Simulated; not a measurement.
**SiH₂: how energies converge with the basis set**

How large a basis does SiH₂ need? Two functionals and correlated methods are run in growing sets.

Method: one geometry, several basis sets; program: unnamed code, Gaussian basis.

Plan: PBE0-D4/def2-SVP; ωB97M-V/def2-SVP; PBE0-D4/def2-QZVPP; ωB97M-V/def2-QZVPP; CCSD(T)/cc-pV(D+d)Z; CCSD(T)/cc-pV(T+d)Z; CCSD(T)/cc-pV(Q+d)Z; the functionals' def2-TZVPP values are taken from earlier runs.

## (1) The relaxed structure

All runs share one geometry, relaxed beforehand with PBE0-D4 in a triple-zeta def2 set.

SMILES `[SiH2]`, 3 atoms, charge 0, spin multiplicity 1.

Atoms are counted from 1 here; the program's logs count them from 0.

Bond lengths: Si1–H2 1.525 Å, Si1–H3 1.525 Å. Angles: H2–Si1–H3 91.2°.

Coordinates:

```
Si   -0.4912    0.4686   -0.2136
H     0.8403    0.5786    0.5225
H    -0.3491   -1.0472   -0.3089
```

## (2) PBE0-D4 in def2-SVP

Input file in.yaml:

```yaml
crystal:
  periodic: [false, false, false]
  atoms:
    - {symbol: Si, position_ang: [-0.491202, 0.468571, -0.213612]}
    - {symbol: H, position_ang: [0.840317, 0.578644, 0.522462]}
    - {symbol: H, position_ang: [-0.349116, -1.047214, -0.308851]}
basis:
  gaussian: {orbitals: def2-SVP}
hamiltonian: {xc: pbe0, dispersion: d4}
output: {orbitals: {seedname: orbitals}}
```

The runs that follow: ωB97M-V in def2-SVP; PBE0-D4 in def2-QZVPP; ωB97M-V in def2-QZVPP; CCSD(T) in cc-pV(D+d)Z; CCSD(T) in cc-pV(T+d)Z; CCSD(T) in cc-pV(Q+d)Z.

**Question.** What will the summary of the whole plan be? Wanted: MP2 correlation recovered, cc-pV(D+d)Z; MP2 correlation recovered, cc-pV(T+d)Z; MP2 correlation recovered, cc-pV(Q+d)Z; CCSD(T) limit from def2 sets; PBE0-D4: double and triple zeta above quadruple; ωB97M-V: double and triple zeta above quadruple.

As calculated:

| quantity | value |
| --- | --- |
| MP2 correlation recovered, cc-pV(D+d)Z | 72.5 % |
| MP2 correlation recovered, cc-pV(T+d)Z | 89.5 % |
| MP2 correlation recovered, cc-pV(Q+d)Z | 95.6 % |
| CCSD(T) limit from def2 sets (earlier runs) less the limit of this series | -31 meV |
| PBE0-D4: double and triple zeta above quadruple | 3.02, 0.26 eV |
| ωB97M-V: double and triple zeta above quadruple | 3.05, 0.25 eV |

For PBE0-D4 the step from double to triple zeta gains 2.76 eV and the next only 0.26 eV. In cc-pV(D+d)Z MP2 holds 73 % of its limit, in cc-pV(Q+d)Z 96 %, while Hartree-Fock is within 0.023 eV in the largest set. A limit from the def2 sets, made apart, differs by 31 meV, a least measure of the doubt on such a limit. These are total energies; as a rule much of such shifts cancels in differences, which this series doesn't test.

**Sources of the measured values.**

Silylene is a bent molecule with a singlet ground state, in which silicon keeps a lone pair of largely s character and binds the two hydrogens mainly through its p orbitals, so that the H–Si–H angle lies close to a right angle. Reference works give this angle as 92.5° [1] and, for the effective r₀ structure, 92.1° [4]; the Si–H bond length is given as 0.1516 nm [1].

The compiled rotational constants of the ground vibrational level are A₀ = 8.096 cm⁻¹, B₀ = 7.021 cm⁻¹ and C₀ = 3.700 cm⁻¹ [4]. Zero-point motion lowers them slightly, by roughly 2% or less, from the constants of the static equilibrium geometry.

The lone pair also governs the lowest singlet excitation, Ã ¹B₁ ← X̃¹A₁, which promotes one of its electrons into the empty out-of-plane p orbital. Laser-induced fluorescence in silane or disilane plasmas uses excitation at 580 nm [5]. This wavelength pumps a single vibronic band, and is neither an absorption maximum nor a vertical excitation energy.

For the energy of forming the molecule from the elements, a reference work gives an enthalpy of 273 ± 2 kJ/mol for the singlet at 298 K [3]. Older compiled values are lower: kinetic work is quoted at 243, 248, 254 ± 5 and 256 ± 5 kJ/mol [1], and another compilation gives 245.2 ± 15 kJ/mol at 298 K [2]. Later work supports a value near 273 kJ/mol, which is therefore the one to set beside a calculation. The comparison requires the singlet state, since the triplet lies well above it. As compiled figures, these values suit a general check of structure and energetics better than a fine test of method.

Sources

[1] a printed reference work, on structures and heats of formation of silylenes
[2] a printed reference work, on heats of formation of free radicals
[3] a printed reference work, on enthalpies of formation of free radicals
[4] a printed reference work, on rotational constants and geometry of small molecules
[5] a printed reference work, on laser-induced fluorescence detection of plasma species

Run times: 9 of the runs behind this (inputs of 3 atoms) took 0.15 to 1.6 s of wall time each (median 0.4 s), on 2 threads (processor not recorded). For example: PBE0-D4/def2-SVP single point, 0.15 s; PBE0-D4/def2-TZVPP single point, 0.25 s; CCSD(T)/cc-pV(T+d)Z single point, 0.35 s; PBE0-D4/def2-QZVPP single point, 0.45 s; wB97M-V/def2-TZVPP single point, 0.85 s; CCSD(T)/cc-pV(Q+d)Z single point, 1.6 s. The times give a sense of scale, and aren't a controlled comparison. The program was a development build.
